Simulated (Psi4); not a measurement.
**One shape, several levels: triplet GeH4**

We compute a comparison of 6 runs (U-revPBE/def2-TZVP, UB3LYP/def2-TZVP, UBLYP/def2-TZVP, UM06-L/def2-TZVP, UPBE0/def2-TZVP, UTPSS/def2-TZVP) of triplet GeH4. 

Program for the calculation: Psi4 1.11.

2 further runs of the same task are left out: 2 set aside as unsound or not needed.

**Experimental background.**

All the values below are taken from reference works and serve as general checks on a calculation rather than fine tests.

The Ge-H bond length of the tetrahedral molecule is given as 1.5251 Å, from infrared and Raman spectroscopy [2], and as 1.527 Å [1]. The two differ by about 0.002 Å, so either can serve as the reference for a computed geometry.

The fundamentals from vibrational spectroscopy are ν1 (a1) at 2106 cm⁻¹, ν2 (e) at 930.9 cm⁻¹, ν3 (t2) at 2113.6 cm⁻¹ and ν4 (t2) at 819.3 cm⁻¹ [3]. The antisymmetric stretch is also listed at 2114 cm⁻¹ [1]. In these older values the two stretches lie about 8 cm⁻¹ apart; later high-resolution work puts them closer still, within roughly 1 cm⁻¹, so their order is a poor test of a harmonic calculation. Against a static calculation, zero-point motion lengthens the bond by roughly 0.01 Å, and anharmonicity lowers the stretching fundamentals by roughly 80 cm⁻¹ from their harmonic values.

Soft X-ray absorption shows Ge 3p excitation lines at 124.7 and 129.7 eV [4]. These compare with energies of core-excited states, not with ground-state orbital energies.

The ⁷³Ge NMR shift is −283.7 ppm relative to Me4Ge [5], probably measured in the liquid or in solution rather than in the gas, so it is only a rough guide for the free molecule; a computed counterpart needs the shielding of both molecules at the same level of theory.

Two energies call for caution. The proton affinity, for formation of GeH5⁺, is 166.2 kcal/mol from work of 1980 [6]; it is tied to the scale of its time, and the later scale is higher. The first ionisation potential is listed as 11.33 eV [6], an old onset value well above the adiabatic threshold of about 10.5 eV from later photoionisation work, and it is not a sound reference for an adiabatic calculation.

Sources

[1] a printed reference work, on XH stretching frequencies of simple hydrides
[2] a printed reference work, on gas-phase molecular structures, bond lengths and angles
[3] a printed reference work, on vibrational frequencies of small polyatomic molecules
[4] a printed reference work, on synchrotron absorption and photoionization spectroscopy of molecules
[5] a printed reference work, on NMR chemical shifts of germanium, tin and lead
[6] a printed reference work, on gas-phase ion energetics and ionization potentials

The runs below aren't set against these values.

## Step 1: The structure to begin with

The species is GeH4 (5 atoms), meant as a triplet with charge 0. SMILES of the parent species: `[GeH4]`. The coordinates come from a PBE0-D4/def2-TZVP relaxation. That shape belongs to the parent species and isn't relaxed for this state.

Bond lengths: Ge1–H2 1.534 Å, Ge1–H3 1.534 Å, Ge1–H4 1.534 Å, Ge1–H5 1.534 Å. Angles: H2–Ge1–H3 109.5°, H2–Ge1–H4 109.5°, H2–Ge1–H5 109.5°, H3–Ge1–H4 109.5°, H3–Ge1–H5 109.5°, H4–Ge1–H5 109.5°.

## Step 2: Energy and forces at U-revPBE/def2-TZVP (run 1)

Input file geh4.inp:

```
memory 1.6 GB

molecule geom {
  0 3
  Ge     0.000100     0.000100     0.000000
  H      1.148100    -0.756300     0.680600
  H     -1.238800    -0.030000     0.904200
  H     -0.329200    -0.669100    -1.340600
  H      0.419800     1.455400    -0.244100
  symmetry c1
  no_reorient
  no_com
}

set basis def2-TZVP
set reference uks
set puream true
set e_convergence 1e-09
set d_convergence 1e-08
set scf_type pk
set dft_radial_points 99
set dft_spherical_points 590
set maxiter 100

energy_value = gradient('revpbe')
print_variables()
```

Command:

```bash
$ psi4 geh4.inp geh4.out -n 1
```

geh4.out:

```text
[...]
  Running in c1 symmetry.
[...]
  Nuclear repulsion =   45.420424199804401
[...]
  Multiplicity = 3
[...]
  Nalpha       = 19
  Nbeta        = 17
[...]
    Number of basis functions: 72
[...]
   @UKS iter   1: -2077.14761245337104   -9.35112e-01   4.49301e-02 ADIIS/DIIS
[...]
   @UKS iter  25: -2078.93244183358365   -2.27374e-12   1.95884e-09 DIIS
[...]
   @S^2 Observed:                2.001969870E+00
[...]
  @UKS Final Energy: -2078.93244183358365
   => Energetics <=
    Nuclear Repulsion Energy =             45.4204241998044012
    One-Electron Energy =               -2985.7007203271086837
    Two-Electron Energy =                 941.6237711640425232
    DFT Exchange-Correlation Energy =     -80.2759168703217370
    Empirical Dispersion Energy =           0.0000000000000000
    VV10 Nonlocal Energy =                  0.0000000000000000
    Total Energy =                      -2078.9324418335836526
[...]
 Multipole Moments:
 ------------------------------------------------------------------------------------
     Multipole            Electronic (a.u.)      Nuclear  (a.u.)        Total (a.u.)
 ------------------------------------------------------------------------------------
 L = 1.  Multiply by 2.5417464519 to convert [e a0] to [Debye]
 Dipole X            :         -0.2051193            0.0058582           -0.1992612
 Dipole Y            :         -0.0111131            0.0060471           -0.0050660
 Dipole Z            :          0.1452565            0.0001890            0.1454454
 Magnitude           :                                                    0.2467490
[...]
  -Total Gradient:
     Atom            X                  Y                   Z
    ------   -----------------  -----------------  -----------------
       1       -0.118537770153    -0.002927847346     0.086531555759
       2       -0.007437328037     0.007117237727    -0.008707490206
       3        0.120341174894     0.002958352829    -0.087823198081
       4        0.006314676253     0.006299285874     0.010084769404
       5       -0.000680373990    -0.013446857791    -0.000085700467
[...]
```

Run time: 28 s. Hardware: 1 thread of Intel Xeon Platinum 8375C at 2.90GHz (Ice Lake), shared host; peak memory 0.84 GiB.

## Step 3: Energy and forces at UB3LYP/def2-TZVP (run 2)

Input file input.json:

```json
{
 "schema_name": "qcschema_input",
 "schema_version": 1,
 "molecule": {
  "schema_name": "qcschema_molecule",
  "schema_version": 2,
  "symbols": ["Ge", "H", "H", "H", "H"],
  "geometry": [0.00018897, 0.00018897, 0.0, 2.16959456, -1.42919987, 1.2861476, -2.34099272, -0.05669178, 1.70869036, -0.62209784, -1.26441575, -2.53336684, 0.79330703, 2.7503074, -0.46128215],
  "molecular_charge": 0,
  "molecular_multiplicity": 3,
  "fix_symmetry": "c1"
 },
 "driver": "gradient",
 "model": {
  "method": "b3lyp",
  "basis": "def2-TZVP"
 },
 "keywords": {
  "reference": "uks",
  "puream": true,
  "e_convergence": 1e-09,
  "d_convergence": 1e-08,
  "scf_type": "pk",
  "dft_radial_points": 99,
  "dft_spherical_points": 590,
  "maxiter": 100,
  "scf_properties": ["MAYER_INDICES", "DIPOLE", "MULLIKEN_CHARGES"]
 }
}
```

Command:

```bash
$ psi4 --qcschema input.json -n 1 --memory 1600MB
```

stdout:

```text
[...]
  Running in c1 symmetry.
[...]
  Nuclear repulsion =   45.420424253290960
[...]
  Multiplicity = 3
[...]
  Nalpha       = 19
  Nbeta        = 17
[...]
    Number of basis functions: 72
[...]
   @UKS iter   1: -2077.46418645862195   -1.24366e+00   4.35607e-02 ADIIS/DIIS
[...]
   @UKS iter  22: -2079.13880469286914   -1.63709e-11   4.57379e-09 DIIS
[...]
   @S^2 Observed:                2.001810870E+00
[...]
  @UKS Final Energy: -2079.13880469286914
   => Energetics <=
    Nuclear Repulsion Energy =             45.4204242532909603
    One-Electron Energy =               -2985.9507547434277512
    Two-Electron Energy =                 926.1539519078880858
    DFT Exchange-Correlation Energy =     -64.7624261106204671
    Empirical Dispersion Energy =           0.0000000000000000
    VV10 Nonlocal Energy =                  0.0000000000000000
    Total Energy =                      -2079.1388046928691438
[...]
 Multipole Moments:
 ------------------------------------------------------------------------------------
     Multipole            Electronic (a.u.)      Nuclear  (a.u.)        Total (a.u.)
 ------------------------------------------------------------------------------------
 L = 1.  Multiply by 2.5417464519 to convert [e a0] to [Debye]
 Dipole X            :         -0.1968411           -0.0005051           -0.1973462
 Dipole Y            :         -0.0046327           -0.0004041           -0.0050367
 Dipole Z            :          0.1439520            0.0001010            0.1440530
 Magnitude           :                                                    0.2443812
[...]
  Mulliken Charges: (a.u.)
   Center  Symbol    Alpha    Beta     Spin     Total
       1    GE    16.30346 15.61501  0.68845  0.08154
       2     H     0.55149  0.44722  0.10427  0.00129
       3     H     1.04182  0.04349  0.99833 -0.08531
       4     H     0.55149  0.44721  0.10428  0.00130
       5     H     0.55174  0.44708  0.10466  0.00117
   Total alpha = 19.00000, Total beta = 17.00000, Total charge = -0.00000
  Mayer Bond Indices:
  Total Bond Index:
[...]
  -Total Gradient:
     Atom            X                  Y                   Z
    ------   -----------------  -----------------  -----------------
       1       -0.121063329239    -0.002987571393     0.088375259173
       2       -0.006525723497     0.006132537009    -0.007417515838
       3        0.122975688176     0.003025586447    -0.089745926577
       4        0.005324320992     0.005427071969     0.008772150756
       5       -0.000710654385    -0.011597499082     0.000015931778
[...]
```

The result, in JSON:

```text
{
 "driver": "gradient",
 "model": {
  "method": "b3lyp",
  "basis": "def2-TZVP"
 },
 "success": true,
 "return_result": [-0.12106332923861488, -0.0029875713934984366, 0.08837525917267053, -0.006525723496994762, 0.006132537009408301, -0.007417515838017884, 0.12297568817622809, 0.00302558644715848, -0.08974592657742014, 0.005324320991987205, 0.005427071969063252, 0.008772150755529354, -0.0007106543851364625, -0.01159749908212733, 1.5931778135764435e-05],
 "properties": {
  "calcinfo_nbasis": 72,
  "calcinfo_nmo": 72,
  "calcinfo_nalpha": 19,
  "calcinfo_nbeta": 17,
  "calcinfo_natom": 5,
  "nuclear_repulsion_energy": 45.42042425329096,
  "return_energy": -2079.138804692869,
  "return_gradient": [-0.12106332923861488, -0.0029875713934984366, 0.08837525917267053, -0.006525723496994762, 0.006132537009408301, -0.007417515838017884, 0.12297568817622809, 0.00302558644715848, -0.08974592657742014, 0.005324320991987205, 0.005427071969063252, 0.008772150755529354, -0.0007106543851364625, -0.01159749908212733, 1.5931778135764435e-05],
  "scf_one_electron_energy": -2985.9507547434278,
  "scf_two_electron_energy": 926.1539519078881,
  "scf_xc_energy": -64.76242611062047,
  "scf_dipole_moment": [-0.19734623414815633, -0.005036728194057802, 0.144052972138982],
  "scf_total_energy": -2079.138804692869,
  "scf_total_gradient": [-0.12106332923861488, -0.0029875713934984366, 0.08837525917267053, -0.006525723496994762, 0.006132537009408301, -0.007417515838017884, 0.12297568817622809, 0.00302558644715848, -0.08974592657742014, 0.005324320991987205, 0.005427071969063252, 0.008772150755529354, -0.0007106543851364625, -0.01159749908212733, 1.5931778135764435e-05],
  "scf_iterations": 22
 }
}
```

Wall time 27 s (1 thread of Intel Xeon Platinum 8375C at 2.90GHz (Ice Lake), shared host); peak memory 0.84 GiB.

Runs 3 to 5 aren't shown in full; the table further down has their settings and results.

## Step 4: Energy and gradient at UTPSS/def2-TZVP (run 6)

Input file job.dat:

```
memory 1600 MB

molecule {
  0 3
  Ge
  H 1 R2
  H 1 R3 2 A3
  H 1 R4 2 A4 3 D4
  H 1 R5 2 A5 3 D5

  R2 = 1.534034
  R3 = 1.534065
  A3 = 109.4623
  R4 = 1.534104
  A4 = 109.46631
  D4 = -119.97844
  R5 = 1.534155
  A5 = 109.48738
  D5 = 120.00406
  symmetry c1
}

set globals {
  basis                def2-TZVP
  reference            uks
  puream               true
  e_convergence        1e-09
  d_convergence        1e-08
  scf_type             pk
  dft_radial_points    99
  dft_spherical_points 590
  maxiter              100
}

e_tot, wfn = gradient('tpss', return_wfn=True)
oeprop(wfn, 'QUADRUPOLE', 'DIPOLE', 'MULLIKEN_CHARGES', title='TPSS')
```

Command:

```bash
$ psi4 job.dat job.out -n 1
```

job.out:

```text
[...]
  Running in c1 symmetry.
[...]
  Nuclear repulsion =   45.420429690593423
[...]
  Multiplicity = 3
[...]
  Nalpha       = 19
  Nbeta        = 17
[...]
    Number of basis functions: 72
[...]
   @UKS iter   1: -2077.31655424265455   -9.73167e-01   4.45180e-02 ADIIS/DIIS
[...]
   @UKS iter  34: -2079.06870329094500   -5.00222e-12   4.23794e-09 DIIS
[...]
   @S^2 Observed:                2.002012064E+00
[...]
  @UKS Final Energy: -2079.06870329094500
   => Energetics <=
    Nuclear Repulsion Energy =             45.4204296905934228
    One-Electron Energy =               -2985.5365828653084463
    Two-Electron Energy =                 941.4590965463862631
    DFT Exchange-Correlation Energy =     -80.4116466626159792
    Empirical Dispersion Energy =           0.0000000000000000
    VV10 Nonlocal Energy =                  0.0000000000000000
    Total Energy =                      -2079.0687032909449954
[...]
  -Total Gradient:
     Atom            X                  Y                   Z
    ------   -----------------  -----------------  -----------------
       1       -0.000032738927     0.143102164123    -0.050531187005
       2       -0.000002297275    -0.003945792526    -0.008557116220
       3        0.000034598971    -0.140653201986     0.049688864699
       4        0.008112711223     0.000726141224     0.004706068403
       5       -0.008112044568     0.000769174103     0.004693964823
[...]
 Multipole Moments:
 ------------------------------------------------------------------------------------
     Multipole            Electronic (a.u.)      Nuclear  (a.u.)        Total (a.u.)
 ------------------------------------------------------------------------------------
 L = 1.  Multiply by 2.5417464519 to convert [e a0] to [Debye]
 Dipole X            :          0.0002578           -0.0004491           -0.0001913
 Dipole Y            :          0.2513974            0.0004563            0.2518536
 Dipole Z            :         -0.0887364           -0.0001341           -0.0888705
 Magnitude           :                                                    0.2670735
 L = 2.  Multiply by 1.3450342976 to convert [e a0^2] to [Debye ang]
 Quadrupole XX       :        -27.0201974           11.2074527          -15.8127447
 Quadrupole XY       :          0.0016751           -0.0010448            0.0006302
[...]
```

Run time: 2.1 min. Hardware: 1 thread of Intel Xeon Platinum 8375C at 2.90GHz (Ice Lake), shared host; peak memory 0.97 GiB.

## Step 5: All runs side by side

```csv
run,level,task,energy (Eh),dipole moment (D),HOMO energy (eV),⟨S²⟩,wall time
1,U-revPBE/def2-TZVP,gradient,-2078.932442,0.63,-1.23,2.002,28 s
2,UB3LYP/def2-TZVP,gradient,-2079.138805,0.62,-1.82,2.002,27 s
3,UBLYP/def2-TZVP,gradient,-2079.136332,0.57,-1.11,2.001,29 s
4,UM06-L/def2-TZVP,energy,-2079.025777,0.55,-1.11,2.003,53 s
5,UPBE0/def2-TZVP,gradient,-2078.817643,0.73,-2.00,2.002,26 s
6,UTPSS/def2-TZVP,gradient,-2079.068703,0.68,-1.24,2.002,2.1 min
```

## Step 6: Results

| quantity | value |
| --- | --- |
| run 6: total energy | -2079.06870 Eh |
| run 6: dipole moment | 0.68 D |
| run 6: HOMO energy (highest over α and β) | -1.24 eV |
| run 6: ⟨S²⟩ | 2.002 |
| run 6: largest force on an atom | 7.804 eV/Å |

The dipole moment (its size) runs from 0.55 D (UM06-L/def2-TZVP) to 0.73 D (UPBE0/def2-TZVP). Totals of different functionals can't be ranked against each other. All runs together took 4.8 min, the longest 2.1 min.
